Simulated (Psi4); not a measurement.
# BCl3 (boron trichloride) at TPSS/6-311+G(d,p)

What is the energy change on altering one bond length of BCl3 (boron trichloride) at TPSS/6-311+G**? 

The results are computed with Psi4 1.11.

1 further run of the same task is left out (it didn't finish).

**What is known from experiment.**

Boron trichloride is a planar, trigonal molecule (D₃h) in which three equal B–Cl σ bonds are supplemented by π donation from chlorine into the otherwise empty boron p orbital.

The bond length from gas electron diffraction is 1.742 Å [6]. An older compiled value, 1.72 ± 0.01 Å [5], is short against the modern distance of about 1.74 Å, and the diffraction value is to be preferred. Being averaged over vibration, the latter exceeds the equilibrium distance by some thousandths of an ångström, which matters at the precision quoted.

The π system and the chlorine lone pairs appear in compiled ultraviolet photoelectron data for the gas. The first ionisation, from the in-plane lone-pair orbital 1a₂′, has an adiabatic energy of 11.64 ± 0.02 eV and a vertical energy of 11.73 ± 0.01 eV [4]. For the band assigned to 1e″, the out-of-plane lone pairs, the corresponding energies are 12.19 ± 0.04 and 12.39 ± 0.02 eV [4]; this assignment is disputed, and another study gives the band to the in-plane orbital 3e′. The π-bonding orbital 1a₂″ follows at 14.22 ± 0.02 eV adiabatic and 14.42 ± 0.01 eV vertical [4]. The vertical energies are the ones to set beside a calculation that keeps the cation at the neutral geometry; the adiabatic ones call for a relaxed cation.

The strength of the bonds is reflected in the enthalpy of formation of the gas from the elements, compiled as −96.5 kcal/mol at 298 K [1, 2]. The value of −403.76 kJ/mol in another reference work [3] is the same figure in other units, so the three entries are best counted as one.

Sources

[1] a printed reference work, on thermochemical data for barium, beryllium, bismuth, boron compounds
[2] a printed reference work, on standard thermodynamic properties of inorganic and organic compounds
[3] a printed reference work, on standard thermodynamic data of inorganic and organic substances
[4] a printed reference work, on ultraviolet photoelectron ionization energies of small molecules
[5] a printed reference work, on bond lengths and angles of inorganic molecules
[6] a printed reference work, on gas-phase structures of small inorganic molecules

The runs below aren't set against these values.

## 1. The system as given

BCl3 has 4 atoms, charge 0, and is taken as a singlet. SMILES: `ClB(Cl)Cl`. The coordinates come from a PBE0-D4/def2-TZVP relaxation.

Bond lengths: Cl1–B2 1.737 Å, B2–Cl3 1.737 Å, B2–Cl4 1.737 Å. Angles: Cl1–B2–Cl3 120.0°, Cl1–B2–Cl4 120.0°, Cl3–B2–Cl4 120.0°.

## 2. Energy and gradient at TPSS/6-311+G(d,p)

The input, input.dat:

```
memory 2200 MB

molecule geom {
  Cl    -0.257920     0.516440     1.638340
  B      0.000000     0.000000    -0.000010
  Cl     0.942010    -1.423060    -0.324000
  Cl    -0.684100     0.906610    -1.314320
  symmetry c1
}

set {
  basis                6-311+G**
  puream               true
  e_convergence        1e-09
  d_convergence        1e-08
  scf_type             pk
  dft_radial_points    99
  dft_spherical_points 590
}

result, w = gradient('tpss', return_wfn=True)
oeprop(w, 'MAYER_INDICES', 'DIPOLE', 'WIBERG_LOWDIN_INDICES', title='TPSS')
```

Started as:

```bash
$ psi4 input.dat output.dat -n 1
```

output.dat:

```text
Psi4 1.11 release

gradient() will perform analytic gradient computation.

   => Loading Basis Set <=

    Name: 6-311+G**
    Role: ORBITAL
    Keyword: BASIS

         ---------------------------------------------------------
                                   SCF
                              RKS Reference
                        1 Threads,   2098 MiB Core
         ---------------------------------------------------------

  ==> Geometry <==

    Molecular point group: c1
    Full point group: C1

    Geometry (in Angstrom), charge = 0, multiplicity = 1:

       Center              X                  Y                   Z               Mass
    ------------   -----------------  -----------------  -----------------  -----------------
         CL          -0.257916983256     0.516443016744     1.638334916278    34.968852682000
         B            0.000003016744     0.000003016744    -0.000015083722    11.009305360000
         CL           0.942013016744    -1.423056983256    -0.324005083722    34.968852682000
         CL          -0.684096983256     0.906613016744    -1.314325083722    34.968852682000

  Running in c1 symmetry.

  Rotational constants: A =      0.10651  B =      0.10651  C =      0.05325 [cm^-1]
  Rotational constants: A =   3193.14334  B =   3193.02928  C =   1596.54315 [MHz]
  Nuclear repulsion =  230.173161754506793

  Charge       = 0
  Multiplicity = 1
  Electrons    = 56
  Nalpha       = 28
  Nbeta        = 28

  ==> Algorithm <==

  SCF Algorithm Type is PK.
  DIIS enabled.
  MOM disabled.
  Fractional occupation disabled.
  Guess Type is SAD.
  Energy threshold   = 1.00e-09
  Density threshold  = 1.00e-08
  Integral threshold = 1.00e-12

  ==> Primary Basis <==

  Basis Set: 6-311+G**
    Blend: 6-311+G**
    Number of shells: 52
    Number of basis functions: 112
    Number of Cartesian functions: 116
    Spherical Harmonics?: true
    Max angular momentum: 2

  ==> DFT Potential <==

   => LibXC <=

    Version 7.1.2

   => Composite Functional: TPSS <=

    TPSS Meta-GGA XC Functional

    Deriv               =              1
    GGA                 =           TRUE
    Meta                =           TRUE

    Exchange Hybrid     =          FALSE
    MP2 Hybrid          =          FALSE

   => Exchange Functionals <=

    1.0000   XC_MGGA_X_TPSS

   => Correlation Functionals <=

    1.0000   XC_MGGA_C_TPSS

   => LibXC Density Thresholds  <==

    XC_MGGA_C_TPSS:  1.00E-15
    XC_MGGA_X_TPSS:  1.00E-15

   => Molecular Quadrature <=

    Radial Scheme          =       TREUTLER
    Pruning Scheme         =           NONE
    Nuclear Scheme         =       TREUTLER

    Blocking Scheme        =         OCTREE
    BS radius alpha        =              1
    Pruning alpha          =              1
    Radial Points          =             99
    Spherical Points       =            590
    Total Points           =         226668
    Total Blocks           =           1802
    Max Points             =            256
    Max Functions          =             96
    Weights Tolerance      =       1.00E-15

  ==> Integral Setup <==

  Using in-core PK algorithm.
   Calculation information:
      Number of atoms:                   4
      Number of AO shells:              52
      Number of primitives:             97
      Number of atomic orbitals:       116
      Number of basis functions:       112

      Integral cutoff                 1.00e-12
      Number of threads:                 1

  Performing in-core PK
  Using 40049912 doubles for integral storage.
  We computed 761107 shell quartets total.
  Whereas there are 950131 unique shell quartets.

  ==> DiskJK: Disk-Based J/K Matrices <==

    J tasked:                  Yes
    K tasked:                   No
    wK tasked:                  No
    Memory [MiB]:             1200
    Schwarz Cutoff:          1E-12

  Cached 25.0% of DFT collocation blocks in 0.328 [GiB].

  Minimum eigenvalue in the overlap matrix is 2.5430155089E-03.
  Reciprocal condition number of the overlap matrix is 3.5807293628E-04.
    Using symmetric orthogonalization.

  ==> Pre-Iterations <==

  SCF Guess: Superposition of Atomic Densities via on-the-fly atomic UHF (no occupation information).

   -------------------------
    Irrep   Nso     Nmo
   -------------------------
     A        112     112
   -------------------------
    Total     112     112
   -------------------------

  ==> Iterations <==

                        Total Energy        Delta E     RMS |[F,P]|

   @RKS iter SAD: -1405.64726599110099   -1.40565e+03   0.00000e+00
   @RKS iter   1: -1405.55771890505275    8.95471e-02   4.52016e-03 DIIS/ADIIS
   @RKS iter   2: -1405.46074382655684    9.69751e-02   5.47462e-03 DIIS/ADIIS
   @RKS iter   3: -1405.66537448029089   -2.04631e-01   1.42154e-03 DIIS/ADIIS
   @RKS iter   4: -1405.67763718908100   -1.22627e-02   1.70510e-04 DIIS/ADIIS
   @RKS iter   5: -1405.67781902704974   -1.81838e-04   2.97223e-05 DIIS
   @RKS iter   6: -1405.67782498563975   -5.95859e-06   1.71480e-06 DIIS
   @RKS iter   7: -1405.67782500799467   -2.23549e-08   1.67852e-07 DIIS
   @RKS iter   8: -1405.67782500818885   -1.94177e-10   1.95824e-08 DIIS
   @RKS iter   9: -1405.67782500819021   -1.36424e-12   1.73857e-08 DIIS
   @RKS iter  10: -1405.67782500819249   -2.27374e-12   3.55406e-10 DIIS
  Energy and wave function converged.

  ==> Post-Iterations <==

   Electrons on quadrature grid:
      Ntotal   =   56.0000003040 ; deviation = 3.040e-07

    Orbital Energies [Eh]
    ---------------------

    Doubly Occupied:

       1A   -101.038041     2A   -101.038038     3A   -101.038037
       4A     -9.276645     5A     -9.276643     6A     -9.276610
       7A     -7.056056     8A     -7.056052     9A     -7.056052
      10A     -7.050155    11A     -7.050152    12A     -7.050151
      13A     -7.047661    14A     -7.047658    15A     -7.047658
      16A     -6.736412    17A     -0.841954    18A     -0.793891
      19A     -0.793887    20A     -0.494332    21A     -0.424821
      22A     -0.424819    23A     -0.380493    24A     -0.322013
      25A     -0.322010    26A     -0.318271    27A     -0.318268
      28A     -0.288579

    Virtual:

      29A     -0.093660    30A     -0.017900    31A      0.023236
      32A      0.023238    33A      0.024028    34A      0.033088
      35A      0.054732    36A      0.054735    37A      0.078280
      38A      0.084647    39A      0.084647    40A      0.119029
      41A      0.119030    42A      0.119389    43A      0.127462
      44A      0.128908    45A      0.128912    46A      0.142039
      47A      0.167870    48A      0.167871    49A      0.320079
      50A      0.320082    51A      0.338495    52A      0.398798
      53A      0.428307    54A      0.437838    55A      0.437839
      56A      0.451118    57A      0.451121    58A      0.473643
      59A      0.497912    60A      0.508193    61A      0.508194
      62A      0.512517    63A      0.512520    64A      0.758628
      65A      0.758631    66A      0.763854    67A      0.791214
      68A      0.792878    69A      0.792881    70A      0.821270
      71A      0.840211    72A      0.840217    73A      0.865036
      74A      0.865041    75A      0.875907    76A      0.893092
      77A      0.992683    78A      1.192288    79A      1.192301
      80A      1.230413    81A      1.230418    82A      1.376443
      83A      1.497492    84A      1.497497    85A      1.735595
      86A      2.213546    87A      2.213565    88A      2.217548
      89A      2.227792    90A      2.227797    91A      2.289778
      92A      2.315484    93A      2.315490    94A      2.484179
      95A      2.490905    96A      2.490914    97A      9.529951
      98A      9.688126    99A      9.688134   100A     14.074324
     101A     25.758514   102A     25.764145   103A     25.764154
     104A     25.928144   105A     25.942974   106A     25.942980
     107A     26.176840   108A     26.176849   109A     26.401731
     110A    215.597806   111A    215.759759   112A    215.759771

    Final Occupation by Irrep:
              A
    DOCC [    28 ]
    NA   [    28 ]
    NB   [    28 ]

  @RKS Final Energy: -1405.67782500819249

   => Energetics <=

    Nuclear Repulsion Energy =            230.1731617545067934
    One-Electron Energy =               -2397.4675684547391938
    Two-Electron Energy =                 850.5193053502440534
    DFT Exchange-Correlation Energy =     -88.9027236582042804
    Empirical Dispersion Energy =           0.0000000000000000
    VV10 Nonlocal Energy =                  0.0000000000000000
    Total Energy =                      -1405.6778250081924853

Computation Completed

Properties will be evaluated at   0.000000,   0.000000,   0.000000 [a0]

Properties computed using the SCF density matrix

 Multipole Moments:

 ------------------------------------------------------------------------------------
     Multipole            Electronic (a.u.)      Nuclear  (a.u.)        Total (a.u.)
 ------------------------------------------------------------------------------------

 L = 1.  Multiply by 2.5417464519 to convert [e a0] to [Debye]
 Dipole X            :         -0.0000222           -0.0000020           -0.0000242
 Dipole Y            :          0.0000380           -0.0000020            0.0000360
 Dipole Z            :         -0.0000526            0.0000100           -0.0000425
 Magnitude           :                                                    0.0000607

 ------------------------------------------------------------------------------------

	total time  =         34 seconds =       0.57 minutes

         ------------------------------------------------------------
                                   SCF GRAD
         ------------------------------------------------------------

  ==> Geometry <==

    Molecular point group: c1
    Full point group: C1

    Geometry (in Angstrom), charge = 0, multiplicity = 1:

       Center              X                  Y                   Z               Mass
    ------------   -----------------  -----------------  -----------------  -----------------
         CL          -0.257916983256     0.516443016744     1.638334916278    34.968852682000
         B            0.000003016744     0.000003016744    -0.000015083722    11.009305360000
         CL           0.942013016744    -1.423056983256    -0.324005083722    34.968852682000
         CL          -0.684096983256     0.906613016744    -1.314325083722    34.968852682000

  Nuclear repulsion =  230.173161754506793

  ==> Basis Set <==

  Basis Set: 6-311+G**
    Blend: 6-311+G**
    Number of shells: 52
    Number of basis functions: 112
    Number of Cartesian functions: 116
    Spherical Harmonics?: true
    Max angular momentum: 2

  ==> DirectJKGrad: Integral-Direct SCF Gradients <==

    Gradient:                    1
    J tasked:                  Yes
    K tasked:                   No
    wK tasked:                  No
    Integrals threads:           1
    Schwarz Cutoff:          1E-12

  ==> DFT Potential <==

   => LibXC <=

    Version 7.1.2

   => Composite Functional: TPSS <=

    TPSS Meta-GGA XC Functional

    Deriv               =              1
    GGA                 =           TRUE
    Meta                =           TRUE

    Exchange Hybrid     =          FALSE
    MP2 Hybrid          =          FALSE

   => Exchange Functionals <=

    1.0000   XC_MGGA_X_TPSS

   => Correlation Functionals <=

    1.0000   XC_MGGA_C_TPSS

   => LibXC Density Thresholds  <==

    XC_MGGA_C_TPSS:  1.00E-15
    XC_MGGA_X_TPSS:  1.00E-15

   => Molecular Quadrature <=

    Radial Scheme          =       TREUTLER
    Pruning Scheme         =           NONE
    Nuclear Scheme         =       TREUTLER

    Blocking Scheme        =         OCTREE
    BS radius alpha        =              1
    Pruning alpha          =              1
    Radial Points          =             99
    Spherical Points       =            590
    Total Points           =         226668
    Total Blocks           =           1802
    Max Points             =            256
    Max Functions          =             96
    Weights Tolerance      =       1.00E-15

  -Total Gradient:
     Atom            X                  Y                   Z
    ------   -----------------  -----------------  -----------------
       1        0.001333895736    -0.002672935122    -0.008492260319
       2       -0.000002447992     0.000004393198    -0.000006181290
       3       -0.004878008531     0.007368982994     0.001682947288
       4        0.003545788720    -0.004698938288     0.006819903322

	total time  =         10 seconds =       0.17 minutes

Properties will be evaluated at   0.000000,   0.000000,   0.000000 [a0]

Properties computed using the TPSS density matrix

 Multipole Moments:

 ------------------------------------------------------------------------------------
     Multipole            Electronic (a.u.)      Nuclear  (a.u.)        Total (a.u.)
 ------------------------------------------------------------------------------------

 L = 1.  Multiply by 2.5417464519 to convert [e a0] to [Debye]
 Dipole X            :         -0.0000222           -0.0000020           -0.0000242
 Dipole Y            :          0.0000380           -0.0000020            0.0000360
 Dipole Z            :         -0.0000526            0.0000100           -0.0000425
 Magnitude           :                                                    0.0000607

 ------------------------------------------------------------------------------------

  Mayer Bond Indices:

  Irrep: 1 Size: 4 x 4

                 1                   2                   3                   4

    1     0.00000000000000     1.45890032293203    -0.14159589924546    -0.14160321699459
    2     1.45890032293203     0.00000000000000     1.45887076628401     1.45888175329094
    3    -0.14159589924546     1.45887076628401     0.00000000000000    -0.14159826586273
    4    -0.14160321699459     1.45888175329094    -0.14159826586273     0.00000000000000

  Atomic Valences:

 #  #
 Irrep: 1
      1:    1.175701206691981
      2:    4.376652842506987
      3:    1.175676601175827
      4:    1.175680270433624

  Wiberg Bond Indices using Orthogonal Lowdin Orbitals:

  Irrep: 1 Size: 4 x 4

                 1                   2                   3                   4

    1     0.00000000000000     1.73189750553310     0.18646452706375     0.18647056780694
    2     1.73189750553310     0.00000000000000     1.73188582371088     1.73193562022928
    3     0.18646452706375     1.73188582371088     0.00000000000000     0.18646141735578
    4     0.18647056780694     1.73193562022928     0.18646141735578     0.00000000000000

  Atomic Valences:

 #  #
 Irrep: 1
      1:    2.104832600403785
      2:    5.195718949473256
      3:    2.104811768130405
      4:    2.104867605391989

    Psi4 run time: 0:00:44.71
```

Run time: 47 s. Hardware: 1 thread of Intel Xeon Platinum 8259CL at 2.50GHz (Skylake/Cascade Lake), shared host; peak memory 0.85 GiB.

(Part 1 of 2 ends here.)
